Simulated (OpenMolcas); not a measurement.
# One shape, several levels: SiH (SMILES [SiH])

Aim: a comparison of 6 runs (UHF/6-311G, U-r2SCAN/6-311G, UM06-2X/6-311G, UPBE/6-311G, UPBE0/6-311G, USVWN5/6-311G) of SiH. 

Program for the calculation: OpenMolcas 26.06.

**Experimental background.**

Silylidyne, SiH: measured properties of the free radical

All values refer to the gas-phase diatomic molecule and, apart from the plasma measurement, describe its ground state. All are taken from reference works.

Electronic spectroscopy gives the rotational constant of the X ²Π state, B_e = 7.500 cm⁻¹ [5]. For ²⁸SiH this constant corresponds to the compiled bond lengths, which are 1.520 Å [2] and 1.521 Å [3].

For the vibration, molecular spectroscopy gives a harmonic wavenumber ω_e of 2045 cm⁻¹ for ²⁸SiH [4], while another compilation has 2041.8 cm⁻¹ [2]. Both are harmonic constants, so they compare directly with a calculated harmonic frequency and not with an anharmonic fundamental.

Laser-induced fluorescence detects the radical in silane or disilane plasmas, where it is excited from X ²Π to A ²Δ at 413 nm [6]. This corresponds to a photon energy of about 3.0 eV.

The compiled dissociation energy D₀ is 3.06 eV [4]. It is counted from the lowest vibrational level, so a well depth calculated without zero-point energy should be larger by roughly 0.13 eV, which far exceeds the last digit quoted.

Compiled thermochemical data give an enthalpy of formation from the elements of 376.6 ± 8.4 kJ/mol at 298 K [1]. That uncertainty, nearly 0.1 eV, limits how closely the value can test a calculated energy.

Sources

[1] a printed reference work, on enthalpies of formation of free radicals
[2] a printed reference work, on ab initio calculations of small molecule properties
[3] a printed reference work, on bond force constants and lengths of diatomic molecules
[4] a printed reference work, on spectroscopic constants of diatomic molecules
[5] a printed reference work, on spectroscopic constants of diatomic molecules
[6] a printed reference work, on laser-induced fluorescence detection of plasma species

This is context; the session makes no direct comparison.

## Step 1: The molecule

SiH has 2 atoms, charge 0, and is taken as a doublet. SMILES: `[SiH]`. The Si1–H2 distance was set to 2.275 Å, away from the relaxed value.

## Step 2: A single-point energy at UHF/6-311G (run 1)

Contents of mol.input:

```
* HSi Hartree-Fock

&GATEWAY
  BasLib
  $CurrDir
  Coord
  2
  angstrom
  Si       0.000000       0.000000      -0.758240
  H        0.000000       0.000000       1.516560
  Basis
  6-311G
  Group
  NoSym

&SEWARD

&SCF
  UHF
  Spin
  2
  Thresholds
  1e-10 1e-07 1e-07 1e-05
  PrOrbitals
  1 1
```

The basis set 6-311G is read from a file made from the Basis Set Exchange's data (not shown).

Run with:

```
$ export MOLCAS_MEM=1860
$ pymolcas mol.input > mol.log
```

Output:

```text
--- Start Module: gateway ---
[...]
--- Stop Module: gateway /rc=_RC_ALL_IS_WELL_ ---
--- Start Module: seward ---
[...]
      Basis functions           24
--- Stop Module: seward /rc=_RC_ALL_IS_WELL_ ---
--- Start Module: scf ---
[...]
       Convergence after  28 Iterations
[...]
::    Total SCF energy                               -289.3652096981
[...]
      Total spin, S                                     0.7172920391
[...]
      Total electronic charge=   15.000000
      Total            charge=   -0.000000
[...]
      Dipole Moment (debye):
      Origin of the operator (angstrom)=    0.0000    0.0000   -0.6791
                   X=  8.3906E-16               Y=  4.5211E-16               Z= -1.0211E+00           Total=  1.0211E+00
      Quadrupole Moment (debye*angstrom):
[...]
--- Stop Module: scf /rc=_RC_ALL_IS_WELL_ ---
[...]
```

Wall time 2.1 s (1 thread of Arm Neoverse V1, shared host); peak memory 0.37 GiB.

## Step 3: The energy at U-r2SCAN/6-311G (run 2)

Contents of mol.input:

```
>>> EXPORT MOLCAS_PRINT=2

&GATEWAY
 BasLib=$CurrDir
 Coord
 2
 angstrom
 Si       0.000000       0.000000      -0.758240
 H        0.000000       0.000000       1.516560
 Basis=6-311G
 Group=NoSym

&SEWARD
 GridInput
 Grid=UltraFine
 End of Grid

&SCF
 UHF
 Spin=2
 KSDFT=2
 1.0 MGGA_X_R2SCAN
 1.0 MGGA_C_R2SCAN
 Thresholds=1e-10 1e-07 1e-07 1e-05
 PrOrbitals=1 1
```

The basis set 6-311G is read from a file made from the Basis Set Exchange's data (not shown).

Run with:

```
$ export MOLCAS_MEM=1860
$ pymolcas mol.input > mol.log
```

Output:

```text
--- Start Module: gateway ---
[...]
--- Stop Module: gateway /rc=_RC_ALL_IS_WELL_ ---
--- Start Module: seward ---
[...]
      Basis functions           24
--- Stop Module: seward /rc=_RC_ALL_IS_WELL_ ---
--- Start Module: scf ---
[...]
       Convergence after  67 Iterations
[...]
::    Total KS-DFT energy                            -289.8934832539
[...]
      Total spin, S                                     0.5208158673
[...]
      Total electronic charge=   15.000000
      Total            charge=   -0.000000
[...]
      Dipole Moment (debye):
      Origin of the operator (angstrom)=    0.0000    0.0000   -0.6791
                   X=  8.8190E-12               Y= -4.5681E-12               Z= -1.6584E+00           Total=  1.6584E+00
      Quadrupole Moment (debye*angstrom):
[...]
--- Stop Module: scf /rc=_RC_ALL_IS_WELL_ ---
[...]
```

Wall time 20 s (1 thread of Arm Neoverse V1, shared host); peak memory 0.37 GiB.

Runs 3 to 5 aren't shown in full; the table further down has their settings and results.

## Step 4: The energy at USVWN5/6-311G (run 6)

Contents of mol.input:

```
&GATEWAY
BasLib
$CurrDir
Coord
2
angstrom
Si       0.000000       0.000000      -0.758240
H        0.000000       0.000000       1.516560
Basis
6-311G
Group
NoSym
&SEWARD
GridInput
Grid=UltraFine
End of Grid
&SCF
UHF
Spin
2
KSDFT
SVWN5
Thresholds
1e-10 1e-07 1e-07 1e-05
PrOrbitals
1 1
```

The basis set 6-311G is read from a file made from the Basis Set Exchange's data (not shown).

Run with:

```
$ export MOLCAS_MEM=1860
$ pymolcas mol.input > mol.log
```

Output:

```text
--- Start Module: gateway ---
[...]
--- Stop Module: gateway /rc=_RC_ALL_IS_WELL_ ---
--- Start Module: seward ---
[...]
      Basis functions           24
--- Stop Module: seward /rc=_RC_ALL_IS_WELL_ ---
--- Start Module: scf ---
[...]
       Convergence after  16 Iterations
[...]
::    Total KS-DFT energy                            -288.7610094318
[...]
      Total spin, S                                     0.5039646895
[...]
      Total electronic charge=   15.000000
      Total            charge=   -0.000000
[...]
      Dipole Moment (debye):
      Origin of the operator (angstrom)=    0.0000    0.0000   -0.6791
                   X= -1.3749E-15               Y=  1.3649E-15               Z= -1.5283E+00           Total=  1.5283E+00
      Quadrupole Moment (debye*angstrom):
[...]
--- Stop Module: scf /rc=_RC_ALL_IS_WELL_ ---
[...]
```

It took 3.9 s on 1 thread of Arm Neoverse V1, shared host; peak memory 0.37 GiB.

## Step 5: All runs side by side

```tsv
run	level	integration grid	energy (Eh)	dipole moment (D)	HOMO energy (eV)	LUMO energy (eV)	wall time
1	UHF/6-311G	–	-289.365210	1.02	-8.35	-0.52	2.1 s
2	U-r2SCAN/6-311G	UltraFine	-289.893483	1.66	-5.18	-4.55	20 s
3	UM06-2X/6-311G	UltraFine	-289.899151	1.95	-6.64	-2.82	22 s
4	UPBE/6-311G	UltraFine	-289.781280	1.65	-4.84	-4.66	4.2 s
5	UPBE0/6-311G	UltraFine	-289.800493	1.73	-5.94	-3.79	4.2 s
6	USVWN5/6-311G	UltraFine	-288.761009	1.53	-4.82	-4.76	3.9 s
```

## Step 6: What came out

```
                                 quantity          value
                      run 6: total energy  -288.76101 Eh
                     run 6: dipole moment         1.53 D
run 6: HOMO energy (highest over α and β)       -4.82 eV
 run 6: LUMO energy (lowest over α and β)       -4.76 eV
                              run 6: ⟨S²⟩          0.758
```

In words: The dipole moment (its size) runs from 1.02 D (UHF/6-311G) to 1.95 D (UM06-2X/6-311G). Totals of different functionals can't be ranked against each other. Spin contamination of the reference: run 1 ⟨S²⟩ = 1.23. All runs together took 56 s, the longest 22 s.
